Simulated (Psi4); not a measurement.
# F2 (fluorine) at DSD-PBEP86/cc-pVTZ (density fitting for correlation)

Aim: the vertical singlet–triplet gap of F2 (fluorine) at DSD-PBEP86/cc-pVTZ (density fitting for correlation), from 2 runs. Input form: a Python script.

Program for the calculation: Psi4 1.11.

1 further run of the same task is left out (set aside as unsound or not needed).

**Experimental background.**

The values below, for gaseous F₂ in its electronic ground state, are compiled in reference works and serve as a guide rather than as fine tests. The bond dissociation energy is given as 37.8 kcal/mol at 298 K [1], 156 kJ/mol [3] and 1.66 eV [2]. The last exceeds the usual zero-kelvin value of 1.60 eV by about the zero-point energy. A static calculation without spin–orbit coupling gives a well deeper than the zero-kelvin dissociation energy by about 0.09 eV: some 0.06 eV is zero-point energy, and 0.03 eV comes from the spin–orbit lowering of the two separated atoms. The dissociation enthalpy at 298 K lies about 0.04 eV above the zero-kelvin value.

The equilibrium bond length is 1.4119 Å from Raman spectroscopy [4], also listed as 1.41 Å [2]. An old value of 1.435 Å [5] is too long. The rotational constant, 0.89 cm⁻¹ [9], agrees with the shorter distance; the longer one would give about 0.86 cm⁻¹.

For the stretching vibration, the harmonic constant is 916.6 cm⁻¹ [2], and this is the number to set beside a harmonic calculation. An older value of 892 cm⁻¹ [8] lies near the observed fundamental, which anharmonicity places some 20 cm⁻¹ below the harmonic constant.

The first ionisation energy is 15.686 eV [2] or, rounded, 15.7 eV [6]; an old value of 15.83 eV [7] is high against the usual 15.7 eV. The electron affinity is 2.96 eV [10], an older value slightly below the usual 3.0–3.1 eV. It is to be compared with a calculation in which the anion is relaxed to its own, much longer bond length. The polarizability volume is 1.3 Å³ [11], a rounded older value.

Sources

[1] a printed reference work, on bond dissociation energies of gaseous molecules
[2] a printed reference work, on atomic polarizabilities and spectroscopic constants of diatomic molecules
[3] a printed reference work, on preparation and properties of halogen fluorides
[4] a printed reference work, on bond lengths and angles of gas-phase inorganic molecules
[5] a printed reference work, on semiempirical orbital calculations compared with observed diatomic molecules
[6] a printed reference work, on Hartree-Fock wave functions of diatomic molecules
[7] a printed reference work, on ionisation energies of atoms and small molecules
[8] a printed reference work, on real-space finite-difference calculations of diatomic molecules
[9] a printed reference work, on rotational energy levels and spectroscopy of linear molecules
[10] a printed reference work, on molecular dipole moments, polarizabilities and electron affinities
[11] a printed reference work, on intermolecular forces, dipole moments and molecular polarizabilities

This is context; the session makes no direct comparison.

## 1. The system as given

F2: 2 atoms, total charge 0, spin state singlet. SMILES: `FF`. The coordinates come from a PBE0-D4/def2-TZVP relaxation.

Bond lengths: F1–F2 1.376 Å.

## 2. A single-point energy at DSD-PBEP86/cc-pVTZ (density fitting for correlation)

File job.py:

```python
import psi4

psi4.set_memory('1600 MB')
psi4.set_num_threads(1)
psi4.set_output_file('psi4.out', False)

mol = psi4.geometry("""
F
F 1 1.375613
units angstrom
symmetry c1
""")

options = {'basis': 'cc-pVTZ', 'puream': True, 'e_convergence': 1e-09, 'd_convergence': 1e-08, 'scf_type': 'pk', 'dft_radial_points': 99, 'dft_spherical_points': 590, 'num_frozen_docc': 2}
psi4.set_options(options)

e_tot = psi4.energy("dsd-pbep86")
print('E =', round(e_tot, 9))
```

On the command line:

```console
$ python job.py
```

psi4.out:

```text
[...]
  Running in c1 symmetry.
[...]
  Nuclear repulsion =   31.159456957930765
[...]
  Multiplicity = 1
[...]
  Nalpha       = 9
  Nbeta        = 9
[...]
    Number of basis functions: 60
[...]
   @RKS iter   1:  -199.04601543286950   -4.44620e-01   4.23186e-03 ADIIS/DIIS
[...]
   @RKS iter   8:  -199.06344814054262   -1.13687e-12   2.24064e-09 DIIS
[...]
    Orbital Energies [Eh]
    ---------------------
    Doubly Occupied:
       1A    -25.854612     2A    -25.854425     3A     -1.644533
       4A     -1.358064     5A     -0.727112     6A     -0.727112
       7A     -0.716162     8A     -0.572854     9A     -0.572854
[...]
  @RKS Final Energy:  -199.06344814054262
   => Energetics <=
    Nuclear Repulsion Energy =             31.1594569579307645
    One-Electron Energy =                -340.1799766841946848
    Two-Electron Energy =                 115.8564057401621881
    DFT Exchange-Correlation Energy =      -5.8993341544408988
    Empirical Dispersion Energy =           0.0000000000000000
    VV10 Nonlocal Energy =                  0.0000000000000000
    Total Energy =                       -199.0634481405426186
[...]
 Multipole Moments:
 ------------------------------------------------------------------------------------
     Multipole            Electronic (a.u.)      Nuclear  (a.u.)        Total (a.u.)
 ------------------------------------------------------------------------------------
 L = 1.  Multiply by 2.5417464519 to convert [e a0] to [Debye]
 Dipole X            :          0.0000000            0.0000000            0.0000000
 Dipole Y            :         -0.0000000            0.0000000           -0.0000000
 Dipole Z            :          0.0000000            0.0000000            0.0000000
 Magnitude           :                                                    0.0000000
[...]
```

On the terminal:

```text
E = -199.333078287
```

Run time: 2.7 s. Hardware: 1 thread of Intel Xeon 6975P-C (Granite Rapids), shared host; peak memory 0.43 GiB.

## 3. The triplet

File run.py:

```python
import psi4

psi4.set_memory(1600000000)
psi4.set_num_threads(1)
psi4.core.set_output_file('psi4.out', False)

geom = psi4.geometry("""
0 3
F     -1.10341108     0.40137783    -0.55746921
F      1.10341108    -0.40137783     0.55746921
units au
symmetry c1
""")

psi4.set_options({
    'basis': 'cc-pVTZ',
    'reference': 'uks',
    'puream': True,
    'e_convergence': 1e-09,
    'd_convergence': 1e-08,
    'scf_type': 'pk',
    'dft_radial_points': 99,
    'dft_spherical_points': 590,
    'num_frozen_docc': 2,
    'maxiter': 200,
})

E = psi4.energy("dsd-pbep86")
print('E =', round(E, 9))
```

On the command line:

```console
$ python run.py
```

psi4.out:

```text
[...]
  Running in c1 symmetry.
[...]
  Nuclear repulsion =   31.159450805153512
[...]
  Multiplicity = 3
[...]
  Nalpha       = 10
  Nbeta        = 8
[...]
    Number of basis functions: 60
[...]
   @UKS iter   1:  -198.91632114930030   -3.14927e-01   3.70290e-03 ADIIS/DIIS
[...]
   @UKS iter   9:  -198.93860184806218   -1.03171e-11   7.51339e-09 DIIS
[...]
   @S^2 Observed:                2.022920191E+00
[...]
    Orbital Energies [Eh]
    ---------------------
    Alpha Occupied:
       1A    -25.848924     2A    -25.848827     3A     -1.704961
       4A     -1.438971     5A     -0.868066     6A     -0.793149
       7A     -0.736969     8A     -0.651863     9A     -0.590033
      10A     -0.457656
    Alpha Virtual:
      11A      0.717578    12A      0.763345    13A      0.790745
      14A      0.877312    15A      0.895786    16A      0.919596
      17A      1.050949    18A      1.620566    19A      1.759737
      20A      1.786696    21A      1.945425    22A      1.945850
      23A      2.194932    24A      2.195221    25A      2.288269
[...]
  @UKS Final Energy:  -198.93860184806218
   => Energetics <=
    Nuclear Repulsion Energy =             31.1594508051535115
    One-Electron Energy =                -340.2653490623475818
    Two-Electron Energy =                 116.0825339273553851
    DFT Exchange-Correlation Energy =      -5.9152375182234369
    Empirical Dispersion Energy =           0.0000000000000000
    VV10 Nonlocal Energy =                  0.0000000000000000
    Total Energy =                       -198.9386018480621772
[...]
 Multipole Moments:
 ------------------------------------------------------------------------------------
     Multipole            Electronic (a.u.)      Nuclear  (a.u.)        Total (a.u.)
 ------------------------------------------------------------------------------------
 L = 1.  Multiply by 2.5417464519 to convert [e a0] to [Debye]
 Dipole X            :          0.0000000            0.0000000            0.0000000
 Dipole Y            :         -0.0000000            0.0000000           -0.0000000
 Dipole Z            :          0.0000000            0.0000000            0.0000000
 Magnitude           :                                                    0.0000000
[...]
```

The script printed:

```text
E = -199.190999559
```

It took 3.6 s on 1 thread of Intel Xeon 6975P-C (Granite Rapids), shared host; peak memory 0.43 GiB.

## 4. Summary of results

At DSD-PBEP86/cc-pVTZ (density fitting for correlation), 2 core orbitals frozen:

| quantity | value |
| --- | --- |
| singlet: total energy | -199.33308 Eh |
| singlet: HOMO energy (SCF part's orbitals) | -15.59 eV |
| singlet: LUMO energy (SCF part's orbitals) | 0.86 eV |
| singlet: HOMO–LUMO gap (SCF part's orbitals) | 16.45 eV |
| triplet: total energy | -199.19100 Eh |
| triplet: HOMO energy (SCF part's orbitals) (highest over α and β) | -12.45 eV |
| triplet: LUMO energy (SCF part's orbitals) (lowest over α and β) | -2.85 eV |
| triplet: ⟨S²⟩ | 2.023 |
| vertical energy of the triplet above the singlet | 3.866 eV |

**Reading.** At this shape the triplet lies 3.87 eV (89 kcal/mol) above the singlet.
